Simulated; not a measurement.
Measured values for gaseous ClNO₂, SMILES `O=[N+]([O-])Cl`, which the calculations below try to reproduce:

- dipole moment: 0.53 D (total dipole moment, compiled gas-phase measurement; a printed reference work)
- enthalpy of formation of the gas: 12.5 kJ/mol (nitryl chloride from elements at 298 K, evaluated thermochemical data; a printed reference work)

Isolated molecule at its PBE0-D4/def2-TZVP geometry; functionals in def2-TZVPP unless another set is named (B3LYP with VWN-RPA, HSE06 in its plane-wave form), frozen cores in correlated methods, CBS from the def2 triple- and quadruple-zeta sets. Differences are taken before rounding.

Z-matrix (Å, degrees):
```
N
O 1 1.180
Cl 1 1.847 2 113.9
O 1 1.180 2 132.2 3 -180.0
```

Dipole moment. 

```tsv
functional	def2-TZVPP (D)	def2-TZVPPD (D)	def2-QZVPPD (D)	error in def2-TZVPP (D)	error in def2-QZVPPD (D)
PBE	0.18	0.18	0.18	-0.35	-0.35
r2SCAN	0.20	0.20	0.21	-0.33	-0.32
B3LYP	0.48	0.46	0.47	-0.05	-0.06
ωB97M-V	0.61	0.60	0.60	+0.08	+0.07
```

def2-TZVPP has no diffuse functions; the sets ending in D add them. From def2-TZVPP to def2-QZVPPD the dipoles move by -0.01 to +0.01 D; the errors in def2-TZVPP hold that shift, which can add to a functional's own error or hide it, and the last column is near the basis limit. Magnitudes are compared. Computed dipoles are for the equilibrium geometry; measured ones are as a rule vibrational averages.

Enthalpy of formation of the gas. Computed from the atomization enthalpy at 298.15 K (harmonic PBE0-D4 terms, -20.6 kJ/mol) and tabulated enthalpies of the gaseous atoms (Cl 121.3, N 472.4, O 249.2 kJ/mol).

```csv
level,ΔfH (kJ/mol),error (kJ/mol),error with the atoms' spin–orbit term (kJ/mol)
LDA (SPW92),-497.3,-509.8,-505.6
PBE-D4,-204.1,-216.6,-212.3
revPBE-D4,-125.5,-138.0,-133.7
BLYP-D4,-118.3,-130.8,-126.6
r2SCAN-D4,-53.0,-65.5,-61.2
B97M-V,-28.2,-40.7,-36.4
PBE0-D4,-27.1,-39.6,-35.3
B3LYP-D4,-12.3,-24.8,-20.6
HSE06-D4,-31.0,-43.5,-39.3
BHLYP-D4,203.0,+190.5,+194.8
CAM-B3LYP-D4,3.4,-9.1,-4.9
ωB97X-V,-10.0,-22.5,-18.2
ωB97M-V,-2.0,-14.5,-10.2
B2PLYP,9.5,-3.0,+1.3
HF/def2-TZVPP,883.5,+871.0,+875.3
MP2/def2-TZVPP,-28.1,-40.6,-36.4
CCSD/def2-TZVPP,177.1,+164.6,+168.8
CCSD(T)/def2-SVP,156.1,+143.6,+147.8
CCSD(T)/def2-TZVPP,87.6,+75.1,+79.3
CCSD(T)/def2-QZVPP,46.7,+34.2,+38.5
CCSD(T)/CBS(def2),19.2,+6.7,+11.0
```

The correlated rows leave the inner cores out, which matters more the more heavy atoms there are, and atoms without a core potential lack scalar relativity. CBS extrapolates CCSD(T) itself. Spin–orbit coupling is missing. By measured atomic levels (NIST) it lowers the free Cl, O atoms by 4.3 kJ/mol in all (net of the upper levels that are filled at 298 K, where the tabulated enthalpies count them), which would raise every computed enthalpy of formation by as much; the last column holds it. The functionals' rows hold a share of the basis: in def2-QZVPPD, which is larger and has diffuse functions, the values of PBE-D4, r2SCAN-D4, B3LYP-D4 and ωB97M-V move by -1.2 to +2.1 kJ/mol. T1 diagnostic (CCSD/def2-TZVPP): 0.020 for the molecule, at most 0.007 for the free atoms (Cl).

Printed values of unclear phase, band, conformer or kind, lengths of unclear kind with two decimals, and values that a second check didn't accept are left out.

Wall-clock times of runs on species here (4 atoms): revPBE-D4/def2-TZVPP single point, 1.1 s on 2 threads; PBE0-D4/def2-TZVPP single point, 1.3 s on 2 threads; r2SCAN-D4/def2-TZVPPD single point, 1.9 s on 3 threads; wB97X-V/def2-TZVPP single point, 3.1 s on 2 threads; B3LYP-D4/def2-QZVPPD single point, 4.9 s on 3 threads; PBE0-D4/def2-TZVP vibrational analysis, 19 s on 2 threads. They ran on AMD EPYC 7R13 or Intel Xeon at 2.3 GHz. The hosts were shared with other jobs. The program was a development build.
